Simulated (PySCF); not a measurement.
**U-r2SCAN/ccECP-cc-pVDZ (core potential) run of SiH (SMILES [SiH])**

Aim: the vertical ionisation energy of SiH at U-r2SCAN/ccECP-cc-pVDZ (core potential), from 2 runs. The job is set up through a Python script.

The calculation is run with PySCF 2.14.0.

8 further runs of the same task are left out: 8 set aside as unsound or not needed.

**What is known from experiment.**

Silylidyne, SiH: measured properties of the free radical

All values refer to the gas-phase diatomic molecule and, apart from the plasma measurement, describe its ground state. All are taken from reference works.

Electronic spectroscopy gives the rotational constant of the X ²Π state, B_e = 7.500 cm⁻¹ [5]. For ²⁸SiH this constant corresponds to the compiled bond lengths, which are 1.520 Å [2] and 1.521 Å [3].

For the vibration, molecular spectroscopy gives a harmonic wavenumber ω_e of 2045 cm⁻¹ for ²⁸SiH [4], while another compilation has 2041.8 cm⁻¹ [2]. Both are harmonic constants, so they compare directly with a calculated harmonic frequency and not with an anharmonic fundamental.

Laser-induced fluorescence detects the radical in silane or disilane plasmas, where it is excited from X ²Π to A ²Δ at 413 nm [6]. This corresponds to a photon energy of about 3.0 eV.

The compiled dissociation energy D₀ is 3.06 eV [4]. It is counted from the lowest vibrational level, so a well depth calculated without zero-point energy should be larger by roughly 0.13 eV, which far exceeds the last digit quoted.

Compiled thermochemical data give an enthalpy of formation from the elements of 376.6 ± 8.4 kJ/mol at 298 K [1]. That uncertainty, nearly 0.1 eV, limits how closely the value can test a calculated energy.

Sources

[1] a printed reference work, on enthalpies of formation of free radicals
[2] a printed reference work, on ab initio calculations of small molecule properties
[3] a printed reference work, on bond force constants and lengths of diatomic molecules
[4] a printed reference work, on spectroscopic constants of diatomic molecules
[5] a printed reference work, on spectroscopic constants of diatomic molecules
[6] a printed reference work, on laser-induced fluorescence detection of plasma species

The runs below aren't set against these values.

### Step 1. The system as given

SiH has 2 atoms, charge 0, and is taken as a doublet. SMILES: `[SiH]`. The shape is that of a PBE0-D4/def2-TZVP optimisation.

Bond lengths: Si1–H2 1.532 Å.

### Step 2. The energy at U-r2SCAN/ccECP-cc-pVDZ (core potential)

input.xyz reads:

```xyz
2
HSi
Si     0.000000     0.000000    -0.007580
H      0.000000     0.000000     1.524140
```

job.py reads:

```python
from pyscf import gto, dft

mol = gto.M(
    atom='input.xyz',
    spin=1,
    ecp={'Si': 'ccecp', 'H': 'ccecp'},
    verbose=3,
    basis='ccecp-cc-pvdz',
    max_memory=1860,
)

calc0 = dft.UKS(mol)
calc0.xc = 'r2scan'
calc0.grids.level = 5
calc0.conv_tol = 1e-10
calc0.kernel()
if not calc0.converged:
    calc0 = calc0.newton().run(calc0.mo_coeff, calc0.mo_occ)

e_tot = calc0.e_tot
print('E(%s) = %.9f' % ('R2SCAN', e_tot))
```

On the command line:

```sh
$ OMP_NUM_THREADS=1 python job.py
```

The program printed:

```text
converged SCF energy = -4.36662883919395  <S^2> = 0.75798962  2S+1 = 2.0079737
E(R2SCAN) = -4.366628839
```

It took 2.5 s on 1 thread of Arm Neoverse V1, shared host; peak memory 0.19 GiB.

### Step 3. The singlet cation, same level

job.py reads:

```python
from pyscf import gto, dft

mol = gto.M(
    atom='Si 0.000000 0.000000 -0.007580; H -0.000000 -0.000000 1.524140',
    charge=1,
    max_memory=1860,
    spin=0,
    verbose=3,
    ecp={'Si': 'ccecp', 'H': 'ccecp'},
    basis='ccecp-cc-pvdz',
)

mf = dft.RKS(mol, xc='r2scan')
mf.grids.level = 5
mf.conv_tol = 1e-10
mf.kernel()
if not mf.converged:
    mf = mf.newton().run(mf.mo_coeff, mf.mo_occ)

etot = mf.e_tot
print('E(%s) = %.9f' % ('R2SCAN', etot))
```

On the command line:

```sh
$ OMP_NUM_THREADS=1 python job.py
```

The program printed:

```text
converged SCF energy = -4.06227684418187
E(R2SCAN) = -4.062276844
```

Run time: 2 s. Hardware: 1 thread of Arm Neoverse V1, shared host; peak memory 0.17 GiB.

### Step 4. Outcome

At U-r2SCAN/ccECP-cc-pVDZ (core potential):

| quantity | value |
| --- | --- |
| doublet SiH: total energy | -4.36663 Eh |
| doublet SiH: dipole moment | 0.26 D |
| doublet SiH: HOMO energy (highest over α and β) | -4.82 eV |
| doublet SiH: LUMO energy (lowest over α and β) | -3.95 eV |
| doublet SiH: ⟨S²⟩ | 0.758 |
| singlet cation: total energy | -4.06228 Eh |
| singlet cation: HOMO energy | -14.64 eV |
| singlet cation: LUMO energy | -11.48 eV |
| singlet cation: HOMO–LUMO gap | 3.16 eV |
| vertical ionisation energy (to the singlet cation) | 8.282 eV |

In words: Removing an electron at fixed nuclei costs 8.28 eV (799 kJ/mol). Only the singlet of the ionised species was computed; a triplet could lie lower.
